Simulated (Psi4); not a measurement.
# GeO (SMILES [O]=[Ge]) at CAM-B3LYP/cc-pVDZ (density fitting with def2-universal-jkfit, sweep point 3)

Aim: the vertical ionisation energy of GeO at CAM-B3LYP/cc-pVDZ (density fitting with def2-universal-jkfit, sweep point 3), from 2 runs. 

The results are computed with Psi4 1.11.

4 further runs of the same task are left out: 2 for a known fault of the program, 2 set aside as unsound or not needed.

**What is known from experiment.**

Germanium monoxide is a closed-shell diatomic with ten valence electrons, isovalent with CO and SiO, and it has a short, strong and polar multiple bond.

The equilibrium Ge–O distance in the X ¹Σ⁺ ground state, compiled from spectroscopy, is 1.625 Å [2]. Two other reference works give 1.651 Å [3] and 1.650 Å [4] for the gaseous molecule. These are old values, too long by about 0.03 Å, and the shorter distance is the one to set beside a computed equilibrium geometry.

The harmonic wavenumber ωₑ of the ground state is 986.49 cm⁻¹, also a compiled spectroscopic value [2]. The observed stretching fundamental of ⁷⁴Ge¹⁶O in an inert gas matrix is 973 cm⁻¹ [5]. The two are different quantities: anharmonicity lowers the fundamental by roughly 9 cm⁻¹, and the matrix can shift it further. A harmonic calculation therefore belongs beside ωₑ.

For the strength of the bond, reference works give 669 kJ/mol [6] and, in an older compilation, a dissociation energy of 6.89 eV [7]; on a common scale they differ by about 4 kJ/mol. Both are somewhat higher than the later accepted value of roughly 660 kJ/mol. The polarity of the bond appears in a total dipole moment of 3.282 D for the gaseous molecule [1].

The compiled standard entropy of the gas, 219.91 J/(mol K) [8], is an old value, lower than later tables by about 4 J/(mol K).

Sources

[1] a printed reference work, on electric dipole moments of small molecules
[2] a printed reference work, on spectroscopic constants of ground-state diatomic molecules
[3] a printed reference work, on bond energies and lengths of gaseous monoxides
[4] a printed reference work, on bond properties of heteronuclear diatomic molecules
[5] a printed reference work, on vibrational frequencies of diatomic molecules and radicals
[6] a printed reference work, on melting points, boiling points and bond dissociation energies
[7] a printed reference work, on electron affinities and diatomic molecule dissociation energies
[8] a printed reference work, on germanium electrode potentials and thermodynamic data

The runs below aren't set against these values.

## (1) The system as given

GeO has 2 atoms, charge 0, and is taken as a singlet. As SMILES, `[O]=[Ge]`. Geometry: a GFN2-xTB relaxation, a rough one for these elements and not checked as a minimum.

Bond lengths: O1–Ge2 1.576 Å.

## (2) The energy at CAM-B3LYP/cc-pVDZ (density fitting with def2-universal-jkfit, sweep point 3)

Input file calc.in:

```
memory 1600 MB

molecule geom {
  O      0.000000     0.000000     0.000000
  Ge     0.000000     0.000000     1.576490
  symmetry c1
}

set basis cc-pVDZ
set puream true
set scf_type df
set dft_radial_points 99
set dft_spherical_points 590
set df_basis_scf def2-universal-jkfit

energy_value, wavefunction = energy("cam-b3lyp", return_wfn=True)
```

The run is started by

```bash
$ psi4 -n 1 calc.in calc.out
```

calc.out:

```text
[...]
  Running in c1 symmetry.
[...]
  Nuclear repulsion =   85.931002373323025
[...]
  Multiplicity = 1
[...]
  Nalpha       = 20
  Nbeta        = 20
[...]
    Number of basis functions: 41
[...]
   @DF-RKS iter   1: -2151.91736549099187   -3.64174e+00   2.20167e-02 ADIIS/DIIS
[...]
   @DF-RKS iter   8: -2152.28914446074714   -5.58657e-09   5.28369e-07 DIIS
[...]
    Orbital Energies [Eh]
    ---------------------
    Doubly Occupied:
       1A   -398.862986     2A    -49.901477     3A    -44.425823
       4A    -44.425823     5A    -44.422274     6A    -19.198685
       7A     -6.330435     8A     -4.504761     9A     -4.504761
      10A     -4.496941    11A     -1.332126    12A     -1.323369
      13A     -1.323369    14A     -1.317889    15A     -1.317889
      16A     -1.000067    17A     -0.521549    18A     -0.381091
      19A     -0.381091    20A     -0.357131
[...]
  @DF-RKS Final Energy: -2152.28914446074714
   => Energetics <=
    Nuclear Repulsion Energy =             85.9310023733230253
    One-Electron Energy =               -3168.7411005385879434
    Two-Electron Energy =                 998.6747687454283096
    DFT Exchange-Correlation Energy =     -68.1538150409104446
    Empirical Dispersion Energy =           0.0000000000000000
    VV10 Nonlocal Energy =                  0.0000000000000000
    Total Energy =                      -2152.2891444607475933
[...]
 Multipole Moments:
 ------------------------------------------------------------------------------------
     Multipole            Electronic (a.u.)      Nuclear  (a.u.)        Total (a.u.)
 ------------------------------------------------------------------------------------
 L = 1.  Multiply by 2.5417464519 to convert [e a0] to [Debye]
 Dipole X            :         -0.0000000            0.0000000           -0.0000000
 Dipole Y            :          0.0000000            0.0000000            0.0000000
 Dipole Z            :          3.7734152           -2.6350897            1.1383255
 Magnitude           :                                                    1.1383255
[...]
```

It took 6.3 s on 1 thread of Intel Xeon Platinum 8259CL at 2.50GHz (Skylake/Cascade Lake), shared host; peak memory 0.43 GiB.

## (3) The doublet cation, same level

Input file job.in:

```
memory 1600 mb

molecule mol {
  1 2
  O      0.000000     0.000000     0.000000
  Ge     0.000000     0.000000     1.576490
  symmetry c1
}

set {
  reference            uks
  puream               true
  scf_type             df
  dft_radial_points    99
  dft_spherical_points 590
  df_basis_scf         def2-universal-jkfit
  maxiter              150
}

result, w = energy('cam-b3lyp/cc-pVDZ', return_wfn=True)
```

The run is started by

```bash
$ psi4 -n 1 job.in job.out
```

job.out:

```text
[...]
  Running in c1 symmetry.
[...]
  Nuclear repulsion =   85.931002373323025
[...]
  Multiplicity = 2
[...]
  Nalpha       = 20
  Nbeta        = 19
[...]
    Number of basis functions: 41
[...]
   @DF-UKS iter   1: -2151.57040414859512   -3.29478e+00   2.17555e-02 ADIIS/DIIS
[...]
   @DF-UKS iter  11: -2151.88075303382084   -2.41430e-08   3.29868e-07 DIIS
[...]
   @S^2 Observed:                7.611708449E-01
[...]
    Orbital Energies [Eh]
    ---------------------
    Alpha Occupied:
       1A   -399.226183     2A    -50.260609     3A    -44.784644
       4A    -44.784644     5A    -44.783594     6A    -19.565651
       7A     -6.688545     8A     -4.860608     9A     -4.859798
      10A     -4.859798    11A     -1.695744    12A     -1.676951
      13A     -1.676951    14A     -1.675791    15A     -1.675791
      16A     -1.359750    17A     -0.877336    18A     -0.715548
      19A     -0.715548    20A     -0.714280
    Alpha Virtual:
      21A     -0.309194    22A     -0.309194    23A     -0.159543
      24A      0.022436    25A      0.093147    26A      0.093147
[...]
  @DF-UKS Final Energy: -2151.88075303382084
   => Energetics <=
    Nuclear Repulsion Energy =             85.9310023733230253
    One-Electron Energy =               -3154.7218197304900968
    Two-Electron Energy =                 984.8662791174837139
    DFT Exchange-Correlation Energy =     -67.9562147941375514
    Empirical Dispersion Energy =           0.0000000000000000
    VV10 Nonlocal Energy =                  0.0000000000000000
    Total Energy =                      -2151.8807530338208380
[...]
 Multipole Moments:
 ------------------------------------------------------------------------------------
     Multipole            Electronic (a.u.)      Nuclear  (a.u.)        Total (a.u.)
 ------------------------------------------------------------------------------------
 L = 1.  Multiply by 2.5417464519 to convert [e a0] to [Debye]
 Dipole X            :          0.0000000            0.0000000            0.0000000
 Dipole Y            :          0.0000000            0.0000000            0.0000000
 Dipole Z            :          3.7443139           -2.6350897            1.1092242
 Magnitude           :                                                    1.1092242
[...]
```

Wall time 8.7 s (1 thread of Intel Xeon Platinum 8259CL at 2.50GHz (Skylake/Cascade Lake), shared host); peak memory 0.43 GiB.

## (4) Results

Level: CAM-B3LYP/cc-pVDZ (density fitting with def2-universal-jkfit, sweep point 3).

| quantity | value |
| --- | --- |
| singlet GeO: total energy | -2152.28914 Eh |
| singlet GeO: dipole moment | 2.89 D |
| singlet GeO: HOMO energy | -9.72 eV |
| singlet GeO: LUMO energy | -0.56 eV |
| singlet GeO: HOMO–LUMO gap | 9.15 eV |
| doublet cation: total energy | -2151.88075 Eh |
| doublet cation: HOMO energy (highest over α and β) | -18.92 eV |
| doublet cation: LUMO energy (lowest over α and β) | -12.52 eV |
| doublet cation: ⟨S²⟩ | 0.761 |
| vertical ionisation energy (to the doublet cation) | 11.113 eV |

What this shows: The vertical ionisation energy comes to 11.11 eV (1072 kJ/mol). The negative HOMO energy of the first species, 9.72 eV, lies 1.39 eV below that difference.
